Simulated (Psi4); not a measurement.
# NaCl (SMILES [Na][Cl]) at CAM-B3LYP/aug-cc-pVTZ

Aim: the vertical ionisation energy of NaCl at CAM-B3LYP/aug-cc-pVTZ, from 2 runs. 

The calculation is run with Psi4 1.11.

3 further runs of the same task are left out: 1 that didn't finish, 2 set aside as unsound or not needed.

**Experimental background.**

The values below come from reference works and describe the free NaCl monomer, not the rock-salt crystal. As compiled figures, they suit a general check of a calculation better than a fine test. The equilibrium bond length is given as 2.36 Å [7] and, for Na³⁵Cl, as 236.1 pm [5], which agree within rounding. The rotational constant is 0.218 cm⁻¹ [9], as expected for the ³⁵Cl species at that distance. For the stretching vibration, the reference works give 366 cm⁻¹ [11] and, for Na³⁵Cl, 364.6 cm⁻¹ [5] and 380 cm⁻¹ [10]. The last is an old, rough figure and lies well above the usual harmonic wavenumber of about 365 cm⁻¹. The 364.6 cm⁻¹ value is labelled a fundamental [5], but it matches the harmonic constant; anharmonicity puts the true fundamental some 3 to 4 cm⁻¹ lower. It is therefore best compared with a calculated harmonic wavenumber.

The dipole moment is listed as 8.97 D [7], 9.00 D [8] and, for Na³⁵Cl, 30.05 × 10⁻³⁰ C m [5]; the last is equivalent to about 9.0 D. Bond energies depend on the dissociation limit chosen. Measured from the potential minimum, separation into Na⁺ and Cl⁻ takes 5.750 eV [4], whereas separation of Na³⁵Cl into neutral atoms takes 406 kJ/mol [5], or about 4.2 eV. The gap of about 1.5 eV is the ionisation energy of sodium less the electron affinity of chlorine, so the two figures are consistent. An experimental bond energy of 98 kcal/mol [6], about 410 kJ/mol, also fits the neutral limit. The first ionisation energy of the monomer is 8.92 ± 0.06 eV [1]. Its electron affinity is given as 0.727 ± 0.01 eV [2] and as 0.66 eV [3]; the lower figure is an older one, and the higher is to be preferred.

Sources

[1] a printed reference work, on gas-phase ionization energies and ion thermochemistry of chlorine compounds
[2] a printed reference work, on electron affinities of molecules and radicals
[3] a printed reference work, on molecular dipole moments, polarizabilities and electron affinities
[4] a printed reference work, on ionic bond model for alkali halide molecules
[5] a printed reference work, on ionic bonding in gas-phase alkali halide molecules
[6] a printed reference work, on polar covalence and bond energies of gaseous halides
[7] a printed reference work, on thermodynamic properties and molecular dipole moments tables
[8] a printed reference work, on bond lengths and dipole moments of small molecules
[9] a printed reference work, on rotational energy levels and spectroscopy of linear molecules
[10] a printed reference work, on molecular spectroscopy data for small molecules
[11] a printed reference work, on vibrational frequencies versus valence and coordination number

The runs below aren't set against these values.

### Step 1. The molecule

NaCl: 2 atoms, total charge 0, spin state singlet. As SMILES, `[Na][Cl]`. The coordinates come from a PBE0-D4/def2-TZVP relaxation.

Bond lengths: Na1–Cl2 2.358 Å.

### Step 2. The energy at CAM-B3LYP/aug-cc-pVTZ

Contents of job.py:

```python
import psi4

psi4.set_memory(1600000000)
psi4.set_num_threads(1)
psi4.core.set_output_file('run.log', False)

mol = psi4.geometry("""
0 1
Na    -0.989600     0.304100    -0.517000
Cl     1.019100    -0.364200     0.521000
symmetry c1
no_reorient
no_com
""")

options = {'basis': 'aug-cc-pVTZ', 'reference': 'rks', 'puream': True, 'e_convergence': 1e-09, 'd_convergence': 1e-08, 'scf_type': 'pk', 'dft_radial_points': 99, 'dft_spherical_points': 590}
psi4.set_options(options)

energy_value, wavefunction = psi4.energy("cam-b3lyp", molecule=mol, return_wfn=True)
print(f'total energy {energy_value:.8f} hartree = {energy_value * 27.211386:.5f} eV')
```

Launch:

```console
$ python job.py
```

run.log (excerpt; [...] marks lines left out):

```text
[...]
  Running in c1 symmetry.
[...]
  Nuclear repulsion =   41.970734265337242
[...]
  Multiplicity = 1
[...]
  Nalpha       = 14
  Nbeta        = 14
[...]
    Number of basis functions: 100
[...]
   @RKS iter   1:  -622.50655723500836   -3.31389e-01   4.01553e-03 ADIIS/DIIS
[...]
   @RKS iter   9:  -622.59583601146710   -6.02540e-12   2.54666e-09 DIIS
[...]
    Orbital Energies [Eh]
    ---------------------
    Doubly Occupied:
       1A   -101.507294     2A    -38.601651     3A     -9.413567
       4A     -7.172496     5A     -7.171409     6A     -7.171409
       7A     -2.337014     8A     -1.267152     9A     -1.267152
      10A     -1.265374    11A     -0.767767    12A     -0.307565
      13A     -0.291649    14A     -0.291649
[...]
  @RKS Final Energy:  -622.59583601146710
   => Energetics <=
    Nuclear Repulsion Energy =             41.9707342653372422
    One-Electron Energy =                -948.9370940719436476
    Two-Electron Energy =                 316.9480024160709490
    DFT Exchange-Correlation Energy =     -32.5774786209315863
    Empirical Dispersion Energy =           0.0000000000000000
    VV10 Nonlocal Energy =                  0.0000000000000000
    Total Energy =                       -622.5958360114670995
[...]
 Multipole Moments:
 ------------------------------------------------------------------------------------
     Multipole            Electronic (a.u.)      Nuclear  (a.u.)        Total (a.u.)
 ------------------------------------------------------------------------------------
 L = 1.  Multiply by 2.5417464519 to convert [e a0] to [Debye]
 Dipole X            :        -15.1507181           12.1681355           -2.9825826
 Dipole Y            :          6.3710409           -5.3787275            0.9923134
 Dipole Z            :         -7.5316877            5.9904318           -1.5412559
 Magnitude           :                                                    3.5008506
[...]
```

Standard output:

```text
total energy -622.59583601 hartree = -16941.69562 eV
```

It took 21 s on 1 thread of AMD EPYC 7R43 (Zen 3), shared host; peak memory 1.3 GiB.

### Step 3. The doublet cation

Contents of input.in:

```
memory 1600 mb

molecule system {
  1 2
  Na    -1.87007297     0.57466571    -0.97698841
  Cl     1.92581989    -0.68823825     0.98454731
  units au
  symmetry c1
  no_reorient
  no_com
}

set {
  reference            uks
  puream               true
  e_convergence        1e-09
  d_convergence        1e-08
  scf_type             pk
  dft_radial_points    99
  dft_spherical_points 590
  maxiter              100
}

E, wfn = energy('cam-b3lyp/aug-cc-pVTZ', return_wfn=True)
oeprop(wfn, 'MAYER_INDICES', 'WIBERG_LOWDIN_INDICES', 'DIPOLE')
```

Launch:

```console
$ psi4 -n 1 input.in input.out
```

input.out (excerpt; [...] marks lines left out):

```text
[...]
  Running in c1 symmetry.
[...]
  Nuclear repulsion =   41.970734349592057
[...]
  Multiplicity = 2
[...]
  Nalpha       = 14
  Nbeta        = 13
[...]
    Number of basis functions: 100
[...]
   @UKS iter   1:  -622.24605072484428   -7.08821e-02   1.47057e-03 ADIIS/DIIS
[...]
   @UKS iter   9:  -622.25367534089992   -4.54747e-12   3.50943e-09 DIIS
[...]
   @S^2 Observed:                7.532860392E-01
[...]
    Orbital Energies [Eh]
    ---------------------
    Alpha Occupied:
       1A   -101.900464     2A    -38.826508     3A     -9.803247
       4A     -7.578380     5A     -7.556130     6A     -7.555147
       7A     -2.559394     8A     -1.490502     9A     -1.489371
      10A     -1.488873    11A     -1.149052    12A     -0.691136
      13A     -0.650940    14A     -0.635272
    Alpha Virtual:
      15A     -0.202011    16A     -0.126580    17A     -0.123443
      18A     -0.111411    19A     -0.075318    20A     -0.061872
      21A     -0.061742    22A     -0.061720    23A     -0.060102
      24A     -0.059380    25A     -0.052916    26A     -0.051045
[...]
  @UKS Final Energy:  -622.25367534089992
   => Energetics <=
    Nuclear Repulsion Energy =             41.9707343495920568
    One-Electron Energy =                -940.1026244589422731
    Two-Electron Energy =                 308.2870823779719558
    DFT Exchange-Correlation Energy =     -32.4088676095215718
    Empirical Dispersion Energy =           0.0000000000000000
    VV10 Nonlocal Energy =                  0.0000000000000000
    Total Energy =                       -622.2536753408999175
[...]
 Multipole Moments:
 ------------------------------------------------------------------------------------
     Multipole            Electronic (a.u.)      Nuclear  (a.u.)        Total (a.u.)
 ------------------------------------------------------------------------------------
 L = 1.  Multiply by 2.5417464519 to convert [e a0] to [Debye]
 Dipole X            :        -13.5657161           12.1681355           -1.3975807
 Dipole Y            :          5.7961937           -5.3787274            0.4174662
 Dipole Z            :         -6.7232588            5.9904318           -0.7328270
 Magnitude           :                                                    1.6323435
[...]
```

It took 25 s on 1 thread of AMD EPYC 7R43 (Zen 3), shared host; peak memory 1.3 GiB.

### Step 4. What came out

Level: CAM-B3LYP/aug-cc-pVTZ.

| quantity | value |
| --- | --- |
| singlet NaCl: total energy | -622.59584 Eh |
| singlet NaCl: dipole moment | 8.90 D |
| singlet NaCl: HOMO energy | -7.94 eV |
| singlet NaCl: LUMO energy | -1.31 eV |
| singlet NaCl: HOMO–LUMO gap | 6.63 eV |
| doublet cation: total energy | -622.25368 Eh |
| doublet cation: HOMO energy (highest over α and β) | -16.86 eV |
| doublet cation: LUMO energy (lowest over α and β) | -10.85 eV |
| doublet cation: ⟨S²⟩ | 0.753 |
| vertical ionisation energy (to the doublet cation) | 9.311 eV |

What this shows: Removing an electron at fixed nuclei costs 9.31 eV (215 kcal/mol). −ε(HOMO) before ionisation, 7.94 eV, is 1.37 eV below this ionisation energy.
